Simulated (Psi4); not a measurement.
# NaI (Sodium Iodide), run twice

Aim: a single-point energy of NaI (Sodium Iodide) at QCISD/def2-TZVP (density fitting, core potential).

The results are computed with Psi4 1.11.

1 further run of the same task is left out (set aside as unsound or not needed).

**What is known from experiment.**

The values below are for the diatomic molecule in the gas phase and come from reference works; they suit a general comparison better than a fine test.

The equilibrium bond length $R_e$ is $2.711\ \text{Å}$ [7]. The electric dipole moment is $9.236\ \mathrm{D}$ [5], also given as $9.24\ \mathrm{D}$ [4]. The nuclear quadrupole coupling of $^{127}\mathrm{I}$ has a magnitude of $259.87\ \mathrm{MHz}$ [8]; this is an old value, and later measurements differ from it slightly.

The dissociation energy $D_0$, counted from the vibrational ground state, is $3.00\ \mathrm{eV}$ [7]. Another compilation gives the bond energy as $297\ \mathrm{kJ\,mol^{-1}}$ [6], or about $3.1\ \mathrm{eV}$. Spin-orbit coupling in the free iodine atom lowers the dissociation limit by about $0.3\ \mathrm{eV}$, so a calculation without it gives too strong a bond. Zero-point motion matters far less, placing $D_0$ only about $0.02\ \mathrm{eV}$ below the well depth.

The first ionisation energy is listed as $7.64\ \mathrm{eV}$ [3]. An appearance potential of $8.7 \pm 0.3\ \mathrm{eV}$ for the parent ion $\mathrm{NaI^+}$, measured on the vapour [2], is an old result from linear extrapolation and lies about $1\ \mathrm{eV}$ above the photoionisation threshold; the lower value is therefore preferred. The electron affinity of the molecule is $0.865 \pm 0.01\ \mathrm{eV}$ [1].

Sources

[1] a printed reference work, on electron affinities of molecules and radicals
[2] a printed reference work, on appearance potentials of alkali halide vapours
[3] a printed reference work, on ionisation energies of gas-phase atoms and small molecules
[4] a printed reference work, on molecular shape, bond polarity and dipole moments
[5] a printed reference work, on electric dipole moments of small molecules
[6] a printed reference work, on melting points, boiling points and bond dissociation energies
[7] a printed reference work, on ionic bonding in alkali halide molecules
[8] a printed reference work, on nuclear quadrupole coupling in diatomic halides

The runs below aren't set against these values.

## (1) Starting point

NaI: 2 atoms, total charge 0, spin state singlet. As SMILES, `[Na][I]`. The Na1–I2 distance was set to 7.008 Å, away from the relaxed value.

## (2) The input as first written

job.inp

```
memory 1600 mb

molecule mol {
  0 1
  Na     0.000000     0.000000     0.000000
  I      0.350000     0.000000     0.000000
}

set basis def2-TZVP
set reference rhf
set num_frozen_docc 5

energy_value, wavefunction = energy('qcisd', return_wfn=True)
print_variables()
```

Run with:

```
$ psi4 -n 1 job.inp job.out
```

job.out:

```text
[...]
    !!!  WARNING: ECP capability is in beta. Please check occupations closely.  !!!
[...]
  Running in c2v symmetry.
[...]
  Nuclear repulsion =  415.782094097857282
[...]
  Multiplicity = 1
[...]
  Nalpha       = 18
  Nbeta        = 18
[...]
    Number of basis functions: 82
[...]
   @RHF iter   1:  -342.68389923328425    3.95038e+01   4.08369e-02 DIIS/ADIIS
[...]
   @RHF iter  12:  -343.16143490033255   -2.38742e-12   8.41198e-09 DIIS
[...]
    Orbital Energies [Eh]
    ---------------------
    Doubly Occupied:
       1A1   -50.390004     2A1   -10.203495     1B2    -9.741194
       1B1    -9.731624     3A1    -6.983001     2B2    -5.482387
       2B1    -5.473477     4A1    -5.174832     5A1    -3.921819
       1A2    -3.921781     6A1    -3.100988     3B2    -1.192401
       3B1    -1.183976     7A1    -1.135311     4B1    -0.922557
       4B2    -0.922488     8A1    -0.548597     5B1    -0.127218
[...]
  @RHF Final Energy:  -343.16143490033255
   => Energetics <=
    Nuclear Repulsion Energy =            415.7820940978572821
    One-Electron Energy =               -1277.5727571556953990
    Two-Electron Energy =                 518.6292281575056222
    Total Energy =                       -343.1614349003325515
[...]
 Multipole Moments:
 ------------------------------------------------------------------------------------
     Multipole            Electronic (a.u.)      Nuclear  (a.u.)        Total (a.u.)
 ------------------------------------------------------------------------------------
 L = 1.  Multiply by 2.5417464519 to convert [e a0] to [Debye]
 Dipole X            :          0.0000000            0.0000000            0.0000000
 Dipole Y            :          0.0000000            0.0000000            0.0000000
 Dipole Z            :          2.3686178           -3.6235439           -1.2549261
 Magnitude           :                                                    1.2549261
[...]
      * MP2 total energy:                   -343.786710234879
[...]
      * MP3 total energy:                   -343.753734286275
[...]
      * QCISD total energy:                 -343.768754213914
[...]
```

Wall time 8.4 s (1 thread of Intel Xeon 6975P-C (Granite Rapids), shared host); peak memory 0.29 GiB.

## (3) What went wrong

The program ended normally, but the settings are unsound, so its numbers aren't properties of the molecule.

The fault: two atoms lie on top of or far too near each other. As the program read them, the closest atoms are 0.35 Å apart, against 7.01 Å in the sound input.

## (4) Second attempt

input.inp

```
memory 1.6 GB

molecule system {
  0 1
  Na
  I 1 R2

  R2 = 7.0078
}

set basis def2-TZVP
set reference rhf
set num_frozen_docc 5

e = energy("qcisd")
```

Run with:

```
$ psi4 input.inp input.out -n 1
```

input.out:

```text
[...]
    !!!  WARNING: ECP capability is in beta. Please check occupations closely.  !!!
[...]
  Running in c2v symmetry.
[...]
  Nuclear repulsion =   20.765965486208227
[...]
  Multiplicity = 1
[...]
  Nalpha       = 18
  Nbeta        = 18
[...]
    Number of basis functions: 82
[...]
   @RHF iter   1:  -458.28950377814380   -3.06428e+00   1.45175e-02 ADIIS/DIIS
[...]
   @RHF iter  15:  -458.48796355200415   -1.13687e-13   1.79627e-09 DIIS
[...]
    Orbital Energies [Eh]
    ---------------------
    Doubly Occupied:
       1A1   -40.677464     2A1    -7.536705     3A1    -5.385349
       1B1    -5.384686     1B2    -5.384686     4A1    -2.993602
       5A1    -2.079319     2B1    -2.079077     2B2    -2.079077
       1A2    -2.078350     6A1    -2.078350     3B2    -1.716875
       3B1    -1.716875     7A1    -1.716695     8A1    -0.681138
       4B2    -0.199866     4B1    -0.199866     9A1    -0.198829
[...]
  @RHF Final Energy:  -458.48796355200415
   => Energetics <=
    Nuclear Repulsion Energy =             20.7659654862082270
    One-Electron Energy =                -790.1342482897794071
    Two-Electron Energy =                 310.8803192515670730
    Total Energy =                       -458.4879635520041461
[...]
 Multipole Moments:
 ------------------------------------------------------------------------------------
     Multipole            Electronic (a.u.)      Nuclear  (a.u.)        Total (a.u.)
 ------------------------------------------------------------------------------------
 L = 1.  Multiply by 2.5417464519 to convert [e a0] to [Debye]
 Dipole X            :          0.0000000            0.0000000            0.0000000
 Dipole Y            :          0.0000000            0.0000000            0.0000000
 Dipole Z            :         59.8075756          -72.5516312          -12.7440556
 Magnitude           :                                                   12.7440556
[...]
      * MP2 total energy:                   -459.147790852535
[...]
      * MP3 total energy:                   -459.116716299605
[...]
      * QCISD total energy:                 -459.126429384545
[...]
```

Wall time 12 s (1 thread of Intel Xeon 6975P-C (Granite Rapids), shared host); peak memory 0.3 GiB.

## (5) What came out

Level: QCISD/def2-TZVP (density fitting, core potential).

| quantity | value |
| --- | --- |
| total energy | -459.12643 Eh |
| HOMO energy (Hartree–Fock orbitals) | -5.41 eV |
| LUMO energy (Hartree–Fock orbitals) | -2.88 eV |
| HOMO–LUMO gap (Hartree–Fock orbitals) | 2.53 eV |
| correlation energy (5 core orbitals frozen) | -638.5 mEh |
| T1 diagnostic | 0.043 |

What this shows: The first attempt's energy was +3139.042 eV off this one. The T1 diagnostic of 0.043 is above the customary mark for such species, so a single reference may not serve.
